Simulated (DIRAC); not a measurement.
# MP2/def2-SV(P) (window high 1e+06 Eh, window low -2.589 Eh) run of ClF (chlorine monofluoride)

Wanted: the energy of ClF (chlorine monofluoride). 

The results are computed with DIRAC 26.1 (patched).

1 further run of the same task is left out (set aside as unsound or not needed).

**Experimental background.**

These values for the free ClF molecule come from reference works and suit a general check of a calculation better than a fine test.

The equilibrium Cl–F distance is given as $1.63$ Å [4], and a second compilation has $1.6281$ Å [5]. The two agree on rounding, and the equilibrium distance can be set directly beside a computed energy minimum.

For the bond dissociation energy, the compiled values are $61.0$ kcal/mol at 298 K [1], $60.5$ kcal/mol [2] and $60.3$ kcal/mol [3], a span of $0.7$ kcal/mol. A static bond energy computed without spin-orbit coupling lies above the 0 K dissociation energy by roughly 2 kcal/mol, about half of it zero-point energy and half the spin-orbit lowering of the free atoms, while the 298 K enthalpy is itself roughly 1 kcal/mol above the 0 K value.

The formation enthalpies agree less well. At 298 K one compilation gives $-13.5$ kcal/mol [10] and another $-50.3$ kJ/mol [11], or about $-12$ kcal/mol; an old value for 0 K is $-12.12 \pm 0.6$ kcal/mol [9]. The quantity hardly changes between these temperatures, so all three can be compared. Taken with the well-known enthalpies of the free atoms, the 298 K bond energy implies about $-13$ kcal/mol, which favours the more negative figure; the other two are doubtful.

The dipole moment is $0.88$ D [4] or $0.89$ D [6], which tests the magnitude of a computed dipole to about a hundredth of a debye.

The quadrupole coupling constant $eqQ$ of $^{35}$Cl is $-146.0$ MHz [8], and the same magnitude appears unsigned in another compilation [7]. A computed field gradient at chlorine must first be converted with a nuclear quadrupole moment, whose adopted value affects the comparison.

Sources

[1] a printed reference work, on bond dissociation energies of gaseous molecules
[2] a printed reference work, on bond properties of heteronuclear diatomic molecules
[3] a printed reference work, on bond lengths and energies of heteronuclear diatomics
[4] a printed reference work, on bond lengths and dipole moments of small molecules
[5] a printed reference work, on bond force constants and lengths of diatomic molecules
[6] a printed reference work, on preparation and properties of halogen fluorides
[7] a printed reference work, on nuclear quadrupole coupling in diatomic halides
[8] a printed reference work, on nuclear quadrupole coupling constants in molecules
[9] a printed reference work, on enthalpies of formation of small gas molecules
[10] a printed reference work, on thermodynamic properties of gaseous interhalogen compounds
[11] a printed reference work, on standard thermodynamic properties of inorganic substances

This is context; the session makes no direct comparison.

**1. The structure to begin with**

ClF: 2 atoms, total charge 0, spin state singlet. SMILES: `FCl`. The shape is that of a GFN2-xTB optimisation.

Bond lengths: F1–Cl2 1.682 Å.

**2. The energy at MP2/def2-SV(P) (window high 1e+06 Eh, window low -2.589 Eh)**

File mol.xyz:

```xyz
2
geometry
F       0.00000000      0.00000000      0.00000000
Cl      0.00000000      0.00000000      1.68225000
```

File calc.inp:

```
! energy
**DIRAC
.TITLE
 ClF none MP2
.WAVE FUNCTION
**HAMILTONIAN
.NONREL
**INTEGRALS
.NUCMOD
 1
**WAVE FUNCTION
.SCF
.RELCCSD
*SCF
.CLOSED SHELL
 26
**MOLTRA
.ACTIVE
energy -2.589 1000000.00 0.001
**RELCC
.ENERGY
*CCENER
.NOSD
.NOSDT
**MOLECULE
*BASIS
.DEFAULT
def2_sv_p
*END OF
```

Started as:

```
$ pam --inp=calc.inp --mol=mol.xyz --noarch --mw=122 --aw=276
```

The log of the run:

```text
*************************** Hamiltonian defined ***************************
   ***************************************************************************

 One-electron operator origins:
 - General operator origin (a.u.)       :   0.000000000000000   0.000000000000000   0.000000000000000
 - Magnetic gauge origin (a.u.)         :   0.000000000000000   0.000000000000000   0.000000000000000
 - Dipole (and multipole) origin (a.u.) :   0.000000000000000   0.000000000000000   0.000000000000000
 * Print level:    0
 * Non-relativistic Hamiltonian
   - Spin-orbit interactions neglected
 * Default integral flags passed to all modules
   - LL-integrals:     1
   - LS-integrals:     0
   - SS-integrals:     0
   - GT-integrals:     0

    **************************************************************************
    ************************** Wave function module **************************
    **************************************************************************

 Wave function types requested (in input order):
     HF
     RELCCSD

 Wave function jobs in execution order (expanded):
 * Hartree-Fock calculation
 * Run RELCCSD code
===========================================================================
 *SCF: Set-up for Hartree-Fock calculation:
===========================================================================
 * Number of fermion irreps: 1
 * Closed shell SCF calculation with    26 electrons in   13 orbitals.
 * Charge of molecule : 0
 * Sum of atomic potentials used for start guess
 * General print level   :   0

 ***** INITIAL TRIAL SCF FUNCTION *****
 * Trial vectors read from CHECKPOINT
 * Scaling of active-active block correction to open shell Fock operator    0.500000
   to improve convergence (default value).

 ***** SCF CONVERGENCE CRITERIA *****
 * Convergence on norm of error vector (gradient).
   Desired convergence:1.000D-07
   Allowed convergence:1.000D-06

 ***** CONVERGENCE CONTROL *****
 * Fock matrix constructed using differential density matrix
    with optimal parameter.
 * DIIS (in MO basis)
 * DIIS will be activated when convergence reaches : 1.00D+20
   - Maximum size of B-matrix:   10
 * Damping of Fock matrix when DIIS is not activated.
   Weight of old matrix    : 0.250
 * Maximum number of SCF iterations  :   50
 * No quadratic convergent Hartree-Fock
 * Contributions from 2-electron integrals to Fock matrix:
   LL-integrals.
    ---> this is default setting from Hamiltonian input
 ***** OUTPUT CONTROL *****
 * Only electron eigenvalues written out.
===========================================================================
 **RELCC: Set-up for Coupled Cluster calculations
===========================================================================
===========================================================================
 TRPINP: Property integral transformation
===========================================================================
 * Print level:    0
 *The following operators will be transformed:
    1  XDIPLEN              B1      T+
...........................................................................
      Operator type DIAGONAL : diagonal times scalar operator
      Labels and factors     : XDIPLEN  +00+     1.0000000000000 (real)
...........................................................................
    2  YDIPLEN              B2      T+
...........................................................................
      Operator type DIAGONAL : diagonal times scalar operator
      Labels and factors     : YDIPLEN  +00+     1.0000000000000 (real)
...........................................................................
    3  ZDIPLEN              A1      T+
...........................................................................
      Operator type DIAGONAL : diagonal times scalar operator
      Labels and factors     : ZDIPLEN  +00+     1.0000000000000 (real)
...........................................................................
---------------------------------------------------------------------------

===========================================================================
 TRAINP: Set-up for index transformation
===========================================================================

 * General print level   :   0
 * Electronic orbitals only.
 * Total active space.
    Fermion ircop:E1
     No explicit orbitals specified

 * Set-up for 2-index transformation
 * LS Integrals not included in core Fock-matrix
 * SS Integrals not included in core Fock-matrix
 * Active spaces:
    Fermion ircop:E1
     No explicit orbitals specified for index  1
     No explicit orbitals specified for index  2

 * Set-up for 4-index transformation
 * Following scheme      :   4
 - write (rs)-batches of half-transformed integrals
 (ij|rs) to disk; parallel scheme
 * Screening threshold :1.00E-14
 * MO integral threshold :1.00E-14
 * LS Integrals not transformed.
 * SS Integrals not transformed.
 * Gaunt Integrals not transformed.
 * Active spaces:
    Fermion ircop:E1
     No explicit orbitals specified for index  1
     No explicit orbitals specified for index  2
     No explicit orbitals specified for index  3
     No explicit orbitals specified for index  4

 ********************************************************************************
 *************************** Input consistency checks ***************************
 ********************************************************************************

    *************************************************************************
    ************************ End of input processing ************************
    *************************************************************************

                      Nuclear contribution to dipole moments
[... 16 lines left out ...]
 WARNING : linear symmetry is not implemented for spinfree yet
[... 40 lines left out ...]
* Convergence on norm of error vector (gradient).
  Desired convergence:1.000D-07
  Allowed convergence:1.000D-06
[... 1 line left out ...]
* ERGVAL - convergence in total energy
* FCKVAL - convergence in maximum change in total Fock matrix
* EVCVAL - convergence in error vector (gradient)
[... 10 lines left out ...]
* Convergence after   12 iterations.
[... 3 lines left out ...]
                                   TOTAL ENERGY
[... 4 lines left out ...]
   Electronic energy                        :    -606.73242324094929
[... 1 line left out ...]
   Other contributions to the total energy
   Nuclear repulsion energy                 :      48.12846676369862
[... 2 lines left out ...]
   Total energy                             :    -558.60395647725068
[... 56 lines left out ...]
* REACMO: Coefficients read from CHECKPOINT  - Total energy: -558.603956477249881
[... 24 lines left out ...]
      Index 4   26 orbitals
          7    8    9   10   11   12   13   14   15   16   17   18
         19   20   21   22   23   24   25   26   27   28   29   30
         31   32

 (PAMTRA)  Orbitals read from CHECKPOINT

* Core orbital ranges for 2-index transformation:

 * Fermion ircop E1

      Index 1    6 orbitals
          1    2    3    4    5    6

    **************************************************************************
    **************** Transformation to Molecular Spinor Basis ****************
    **************************************************************************

       ********************************************************************
       **************** Transformation of core Fock matrix ****************
       ********************************************************************

* REACMO: Coefficients read from CHECKPOINT  - Total energy: -558.603956477249881
SCR        scr.thr.    Step1    Step2  Coulomb  Exchange    CPU-time
SOfock:LL  1.00D-12    0.00%    2.21%    0.00%    0.00%   0.01525500s

* REAFCK: Fock matrix read from file DFFCK1

 Core energy (includes nuclear repulsion) :           -504.6496259531
 - Electronic part :                                  -552.7780927168
   - One-electron terms :                             -680.3158235384
   - Two-electron terms :                              127.5377308216

 MOLFDIR file MRCONEE is written
 - Integral class 1 : (LL|??)
* Screening statistics:
   (LL|LL)ints :   0.00%
   Total       :   0.00%

 - Starting symmetrization after           0.11 seconds
 - Finished symmetrization after           0.11 seconds

 - Binary  file MDCINT was written.

 Total CPU  time used in PAMTRA (master only) :   00:00:00

---< Process     1 of     1----<

 Relativistic Coupled Cluster program RELCCSD

 Initializing word-addressable I/O : the FORTRAN-interface is used with    16 KB records
===========================================================================
 **RELCC: Set-up for Coupled Cluster calculations
===========================================================================
 * General print level   :   0

 Total memory available :        2105.71 MB    2.056 GB

 INFO: No old restart file(s) found!

 Configuration in highest pointgroup

                                           E    E
 Spinor class : occupied                   7    7
 Spinor class : virtual                   19   19

 Configuration in abelian subgroup

                                        A1 a B1 a B2 a A2 a A1 b B1 b B2 b A2 b
 Spinor class : occupied                   3    2    2    0    3    2    2    0
 Spinor class : virtual                    9    4    4    2    9    4    4    2

 Number of electrons :                    14
 Total charge of the system :              0
 Number of virtual spinors :              38
 Complex arithmetic mode :                 F
 Do integral sorting     :                 T
 Do energy calculation   :                 T
 Do gradient calculation :                 F
 Do response calculation :                 F
 Debug information       :                 F
 Timing information      :                 F
 Print level          :                    0
 Memory limit (MWord) :                       263
 Interface used       :                DIRAC4

 Leave after calculating the total memory demand :          F
 Memory for reading and sorting integrals :               285347 8-byte words
 Core used for calculating amplitudes :                    13452 8-byte words
 Memory used for active modules :                         285347 8-byte words

 Predicted RelCC memory demand:            2.18 MB
 Predicted RelCC memory demand:           0.002 GB

 Expanding and sorting integrals to unique types :
 Type OOOO :             867 integrals
 Type VOOO :            4868 integrals
 Type VVOO :            6463 integrals
 Type VOVO :           27870 integrals

 Start sorting of integral classes at

 Sorting of first 4 classes done at

 Finished sorting of integrals

 Single determinant electronic energy :      -53.954330524172640

 Checking the orbital energies, the program computes the diagonal elements of the
 reconstructed Fock matrix. Differences with the reference orbital energies
 are given if above a treshold or if iprnt > 1

 Spinor   Abelian Rep.         Energy   Recalc. Energy

 The diagonal elements of the recomputed Fock matrix (right column) are used in perturbation expressions.

 Use the perturbative values (MP2, CCSD[T]/(T)/-T) with care, especially
 in  open shell calculations because the orbitals need not always be
 semi-canonical as was assumed in the derivation of the expressions.
 The missing terms may be important !

 Nuclear repulsion + core energy :          -504.649625953072814
 Zero order electronic energy :              -11.556087498178940
 First order electronic energy :             -42.398243025993700
 Electronic energy :                         -53.954330524172640
 SCF energy :                               -558.603956477245447

 Energy calculations
 MP2 module active :                       T
 CCSD module active :                      F
 CCSD(T) module active :                   F

  MP2 results

 SCF energy :                               -558.603956477245447
 MP2 correlation energy :                     -0.327575218034700
 Total MP2 energy :                         -558.931531695280114
 T1 diagnostic :                               0.000000007809959

--------------------------------------------------------------------------------

 Status of the calculations
 Integral sort # 1 :                   Completed, restartable
 Integral sort # 2 :                   On menu but not yet called
 Fock matrix build :                   On menu but not yet called
 MP2 energy calculation :              Completed, restartable
 CCSD energy calculation :             Completed, restartable
 CCSD(T) energy calculation :          Never asked for
 CCSD(T) energy calculation :          Never asked for

 Overview of calculated energies
@ SCF energy :                              -558.603956477245447
@ MP2 correlation energy :                    -0.327575218034700
@ Total MP2 energy :                        -558.931531695280114

--------------------------------------------------------------------------------

 Before CC driver :              37999.93                     0.39
 Initialization :                    0.05                     0.05
 Integral sorting :                  0.04                     0.04
 Energy calculation :                0.02                     0.02
 First order properties :            0.00                     0.00
 Second order properties :           0.00                     0.00
 Fock space energies :               0.00                     0.00
 EOMCC energies :                    0.00                     0.00
 Untimed parts :                     0.00                     0.00
 Total time in CC driver :             0.                     0.11

 CPU time (seconds) used in RELCCSD:                     0.1130
 CPU time (seconds) used before RELCCSD:                 0.3918
 CPU time (seconds) used in total sofar:                 0.5048

  --- Normal end of RELCCSD Run ---

################################################################################

 * Closing HDF5 checkpoint file
    - Checkpoint file contains all required data, can be used for restarts
    - Checkpoint file closed

*****************************************************
********** E N D   of   D I R A C  output  **********
*****************************************************

>>>> Total WALL time used in DIRAC: 1s
```

It took 0.58 s on 1 thread of Arm Neoverse V1, shared host; peak memory 0.076 GiB.

**3. Outcome**

Level: MP2/def2-SV(P) (window high 1e+06 Eh, window low -2.589 Eh), 6 core orbitals frozen.

| quantity | value |
| --- | --- |
| total energy | -558.93153 Eh |
| HOMO energy (Hartree–Fock orbitals) | -13.54 eV |
| LUMO energy (Hartree–Fock orbitals) | 1.60 eV |
| HOMO–LUMO gap (Hartree–Fock orbitals) | 15.14 eV |
| correlation energy (6 core orbitals frozen) | -327.6 mEh |
